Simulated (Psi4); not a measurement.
# B3LYP/aug-cc-pVTZ (sweep point 11) run of BrF (bromine fluoride)

What is the energy change on altering one bond length of BrF (bromine fluoride) at B3LYP/aug-cc-pVTZ (sweep point 11)? 

Program for the calculation: Psi4 1.11.

**Experimental background.**

All values here are compiled ones for gaseous BrF, better suited to checking a calculation broadly than to fine tests.

The bond length is given as 1.76 Å, mainly from molecular spectroscopy [4], and as 1.7556 Å [5]. The second is an older value, slightly below the usual equilibrium length of 1.76 Å, so its last two digits should carry little weight.

The bond dissociation energy is 59.4 kcal/mol at 298 K [9]. The same figure recurs elsewhere [10][11] and counts once; it is old, and some later compilations give more. A static calculation without spin-orbit coupling should come out roughly 4 kcal/mol higher, mostly because of the splitting in atomic bromine. Zero-point energy, about 1 kcal/mol, is nearly cancelled by the thermal correction to 298 K.

The formation enthalpy is −58.6 kJ/mol at 298.15 K [1], −12.1 ± 0.4 kcal/mol (about −51 kJ/mol) at 0 K [3], and −93.8 kJ/mol in another compilation [2]. The first two agree once the heat content of the elements, chiefly condensed bromine, is allowed for. Combined with the enthalpies of the gaseous atoms, −58.6 kJ/mol also reproduces the dissociation energy above, whereas −93.8 kJ/mol would require a bond stronger by some 35 kJ/mol and is doubtful.

The dipole moment is listed as 1.42 D [6] and 1.29 D [7]. The lower figure is an old microwave value, and later measurements support the higher.

The ⁷⁹Br quadrupole coupling is 1089.0 MHz in magnitude [8], an old value that tests the size of the computed field gradient but not its sign.

Sources

[1] a printed reference work, on standard electrode potentials and thermochemical data tables
[2] a printed reference work, on standard thermodynamic properties of inorganic substances
[3] a printed reference work, on enthalpies of formation of small gas molecules
[4] a printed reference work, on bond energies and bond lengths of simple molecules
[5] a printed reference work, on bond force constants and lengths of diatomic molecules
[6] a printed reference work, on molecular shape, bond polarity and dipole moments
[7] a printed reference work, on preparation and properties of halogen fluorides
[8] a printed reference work, on nuclear quadrupole coupling in diatomic halides
[9] a printed reference work, on bond dissociation energies of gaseous molecules
[10] a printed reference work, on lone pairs, electronegativity and diatomic bond energies
[11] a printed reference work, on thermodynamic properties of gaseous interhalogen compounds

This is context; the session makes no direct comparison.

## 1. Starting point

The species is BrF (2 atoms), meant as a singlet with charge 0. As SMILES, `FBr`. Geometry: relaxed at PBE0-D4/def2-TZVP.

Bond lengths: F1–Br2 1.754 Å.

## 2. The energy at B3LYP/aug-cc-pVTZ (sweep point 11)

Contents of calc.in:

```
memory 1600 mb

molecule mol {
  0 1
  F      0.000000     0.000000     0.023210
  Br     0.000000     0.000000     1.776730
  symmetry c1
}

set basis aug-cc-pVTZ
set puream true
set scf_type pk
set dft_radial_points 99
set dft_spherical_points 590

result, w = energy("b3lyp", return_wfn=True)
print_variables()
```

The run is started by

```sh
$ psi4 -n 1 calc.in calc.out
```

calc.out:

```text
[...]
  Running in c1 symmetry.
[...]
  Nuclear repulsion =   95.060690132447888
[...]
  Multiplicity = 1
[...]
  Nalpha       = 22
  Nbeta        = 22
[...]
    Number of basis functions: 105
[...]
   @RKS iter   1: -2673.83906287947048   -1.39583e+00   1.08054e-02 ADIIS/DIIS
[...]
   @RKS iter   8: -2674.05253111271622   -1.67552e-08   1.31048e-07 DIIS
[...]
    Orbital Energies [Eh]
    ---------------------
    Doubly Occupied:
       1A   -482.940151     2A    -62.585272     3A    -56.404030
       4A    -56.396951     5A    -56.396951     6A    -24.726632
       7A     -8.772511     8A     -6.608634     9A     -6.585844
      10A     -6.585844    11A     -2.722240    12A     -2.715845
      13A     -2.715845    14A     -2.697744    15A     -2.697744
      16A     -1.222479    17A     -0.802411    18A     -0.518477
      19A     -0.474979    20A     -0.474979    21A     -0.317677
      22A     -0.317677
[...]
  @RKS Final Energy: -2674.05253111271622
   => Energetics <=
    Nuclear Repulsion Energy =             95.0606901324478883
    One-Electron Energy =               -3909.3241765778589070
    Two-Electron Energy =                1222.0606325108888086
    DFT Exchange-Correlation Energy =     -81.8496771781939856
    Empirical Dispersion Energy =           0.0000000000000000
    VV10 Nonlocal Energy =                  0.0000000000000000
    Total Energy =                      -2674.0525311127162240
[...]
 Multipole Moments:
 ------------------------------------------------------------------------------------
     Multipole            Electronic (a.u.)      Nuclear  (a.u.)        Total (a.u.)
 ------------------------------------------------------------------------------------
 L = 1.  Multiply by 2.5417464519 to convert [e a0] to [Debye]
 Dipole X            :         -0.0000000            0.0000000           -0.0000000
 Dipole Y            :          0.0000000            0.0000000            0.0000000
 Dipole Z            :          2.0508762           -1.5337389            0.5171373
 Magnitude           :                                                    0.5171373
[...]
```

Run time: 31 s. Hardware: 1 thread of Intel Xeon at 2.70GHz, shared host; peak memory 1.4 GiB.

## 3. The distorted shape

Contents of brf.in:

```
memory 1600 mb

molecule m {
  0 1
  F      0.000000     0.000000    -0.853570
  Br     0.000000     0.000000     1.776730
  symmetry c1
}

set basis aug-cc-pVTZ
set puream true
set scf_type pk
set dft_radial_points 99
set dft_spherical_points 590

energy_value, wavefunction = energy("b3lyp", return_wfn=True)
print_variables()
```

The run is started by

```sh
$ psi4 -n 1 brf.in brf.out
```

brf.out:

```text
[...]
  Running in c1 symmetry.
[...]
  Nuclear repulsion =   63.373311546610658
[...]
  Multiplicity = 1
[...]
  Nalpha       = 22
  Nbeta        = 22
[...]
    Number of basis functions: 105
[...]
   @RKS iter   1: -2673.66579443675710   -1.57226e+00   1.10241e-02 ADIIS/DIIS
[...]
   @RKS iter  11: -2673.95472445292444   -8.71796e-09   3.62690e-07 DIIS
[...]
    Orbital Energies [Eh]
    ---------------------
    Doubly Occupied:
       1A   -482.972629     2A    -62.617420     3A    -56.436632
       4A    -56.428992     5A    -56.428992     6A    -24.704351
       7A     -8.802630     8A     -6.639469     9A     -6.615565
      10A     -6.615565    11A     -2.752315    12A     -2.746127
      13A     -2.746127    14A     -2.727282    15A     -2.727282
      16A     -1.127501    17A     -0.829254    18A     -0.418866
      19A     -0.402097    20A     -0.402097    21A     -0.362190
      22A     -0.362190
[...]
  @RKS Final Energy: -2673.95472445292444
   => Energetics <=
    Nuclear Repulsion Energy =             63.3733115466106582
    One-Electron Energy =               -3845.4662465189071554
    Two-Electron Energy =                1189.8612221152789061
    DFT Exchange-Correlation Energy =     -81.7230115959069110
    Empirical Dispersion Energy =           0.0000000000000000
    VV10 Nonlocal Energy =                  0.0000000000000000
    Total Energy =                      -2673.9547244529244381
[...]
 Multipole Moments:
 ------------------------------------------------------------------------------------
     Multipole            Electronic (a.u.)      Nuclear  (a.u.)        Total (a.u.)
 ------------------------------------------------------------------------------------
 L = 1.  Multiply by 2.5417464519 to convert [e a0] to [Debye]
 Dipole X            :         -0.0000000            0.0000000           -0.0000000
 Dipole Y            :          0.0000000            0.0000000            0.0000000
 Dipole Z            :          3.5358394           -2.3006258            1.2352136
 Magnitude           :                                                    1.2352136
[...]
```

Run time: 31 s. Hardware: 1 thread of Intel Xeon at 2.70GHz, shared host; peak memory 1.4 GiB.

## 4. Outcome

At B3LYP/aug-cc-pVTZ (sweep point 11):

| quantity | value |
| --- | --- |
| first shape: total energy | -2674.05253 Eh |
| first shape: dipole moment | 1.31 D |
| first shape: HOMO energy | -8.64 eV |
| first shape: LUMO energy | -3.74 eV |
| first shape: HOMO–LUMO gap | 4.90 eV |
| distorted shape: total energy | -2673.95472 Eh |
| distorted shape: dipole moment | 3.14 D |
| distorted shape: HOMO energy | -9.86 eV |
| distorted shape: LUMO energy | -7.99 eV |
| distorted shape: HOMO–LUMO gap | 1.86 eV |
| energy change with the F1–Br2 bond stretched from 1.754 to 2.630 Å | 2.661 eV |

One bond (distorted shape) is far stretched, which a spin-restricted single reference describes badly; a broken-symmetry solution may lie lower. With the F1–Br2 bond stretched from 1.754 to 2.630 Å the energy rises by 2.66 eV (61 kcal/mol). The first shape isn't relaxed at this level, so the change isn't measured from a minimum. A restricted reference can't describe the breaking bond well at this length.
